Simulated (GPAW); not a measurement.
# MgF2 (SMILES [F][Mg][F]) in GPAW

Wanted: energy and one-electron properties of MgF2.

The results are computed with GPAW 26.7.0.

7 further runs of the same task are left out: 5 that didn't finish, 2 set aside as unsound or not needed. Runs told in other sessions of the task aren't counted.

**What is known from experiment.**

All the values below are compiled ones from reference works, and they serve as general checks rather than fine tests.

The standard enthalpy of formation of the gas from the elements is given as −723.5 kJ/mol [1]. An older compiled value, −182.9 kcal/mol at 298.15 K [2], is about 40 kJ/mol more negative. The first is the better reference, since it lies close to the modern value of about −174 kcal/mol and the second does not.

The mean Mg–F bond energy is listed as 131.3 kcal/mol [5]. This is half the energy of separating the molecule into atoms, not the energy needed to remove the first fluorine. It is also an old figure, some 8 kcal/mol above what modern thermochemistry gives.

The Mg–F bond length is 177 pm in the isolated molecule [6], an older value from electron diffraction at high temperature. It is suited only to a check to within a few picometres, and thermal motion makes it longer than the calculated equilibrium distance.

Two sets of vibrational frequencies refer to molecules held in a matrix. One, listed for a linear molecule, has the symmetric stretch at 550, the bend at 249 and the antisymmetric stretch at 842 cm⁻¹ [3]. The other, listed for a bent molecule, has 477, 240 and 840 cm⁻¹ [4]. The bent geometry, the 477 cm⁻¹ assignment and the assignment of the bend have all been disputed, so the antisymmetric stretch is the most useful of the three for comparison. Anharmonicity and the interaction with the matrix both tend to place its observed band below the harmonic frequency calculated for the free molecule.

Sources

[1] a printed reference work, on thermodynamic data and electrode potentials of magnesium compounds
[2] a printed reference work, on thermodynamic tables of gaseous halides and elements
[3] a printed reference work, on vibrational frequencies of triatomic metal halide molecules
[4] a printed reference work, on vibrational frequencies of triatomic metal halides
[5] a printed reference work, on polar covalence and bond energies of gaseous halides
[6] a printed reference work, on bonding and geometry of period 3 fluorides

This is context; the session makes no direct comparison.

## Step 1: The molecule

MgF2 has 3 atoms, charge 0, and is taken as a singlet. SMILES: `[F][Mg][F]`. The shape comes from GFN2-xTB, which is rough for such elements, and wasn't checked as a minimum.

Bond lengths: Mg1–F2 1.697 Å, Mg1–F3 1.698 Å. Angles: F2–Mg1–F3 177.8°.

## Step 2: The run

F2Mg_sp.py reads:

```python
import numpy as np
from ase import Atoms
from ase.units import Debye
from gpaw import GPAW, PW

mol = Atoms(["Mg", "F", "F"],
    positions=[[ -0.018430,  -0.010600,  -0.000130],
               [ -0.006380,  -0.014050,   1.697180],
               [  0.024810,   0.024640,  -1.697050]])
mol.center(vacuum=5.5)

calc = GPAW(mode=PW(450),
            xc="BLYP",
            eigensolver="rmm-diis",
            mixer={"name": "pulay", "beta": 0.05, "nmaxold": 8, "weight": 1.0},
            maxiter=64,
            txt="-")
mol.calc = calc

energy = mol.get_potential_energy()
print(f"Energy                  {energy:.5f} eV")
forces = mol.get_forces()
print("Forces (eV/Ang)")
for symbol, f in zip(mol.symbols, forces):
    print(f'{symbol:2} {f[0]:9.4f} {f[1]:9.4f} {f[2]:9.4f}')
dipole = mol.get_dipole_moment() / Debye
print(f"Dipole: {np.linalg.norm(dipole):.3f} D")
homo, lumo = calc.get_homo_lumo()
print(f"HOMO: {homo:.3f} eV")
print(f"LUMO = {lumo:.3f} eV")
print(f"Gap = {lumo - homo:.3f} eV")
```

The run is started by

```console
$ python3 F2Mg_sp.py
```

What it wrote:

```text
__  _  _
 | _ |_)|_||  |
 |__||  | ||/\| - 26.7.0

units:  Angstrom and eV
cores:  1
OpenMP: False

Versions:
  Python: 3.12.14
  ASE:    3.29.0
  Numpy:  2.5.5
  Scipy:  1.18.1
  Libxc:  7.0.0

        _gpaw.cpython-312-x86_64-linux-gnu.so

Input parameters:
  mode=PW(ecut=450.00000000000006),
  eigensolver=RMMDIIS(niter=1, diis_steps=1, max_buffer_mem=209715200, trial_step=None),
  maxiter=64,
  mixer=Pulay(name='pulay', nmaxold=8, beta=0.05, weight=1.0, sigma=0.015, g_ss=None),
  xc=XC(name='BLYP')
FileNotFoundError: Could not find required PAW dataset file "Mg.BLYP".

You need to set the GPAW_SETUP_PATH environment variable to point to
the directories where PAW dataset and basis files are stored.  See
```

Wall time 0.44 s (1 thread of AMD EPYC 9R45 (Zen 5), shared host); peak memory 0.097 GiB.

## Step 3: Diagnosis

The input was rejected.

The log says `FileNotFoundError: Could not find required PAW dataset file "Mg.BLYP".`. The fault: a data file that the run needs (basis, dataset or core potential) isn't installed. To mend it, install or generate that file, or choose a functional or basis whose files are there.
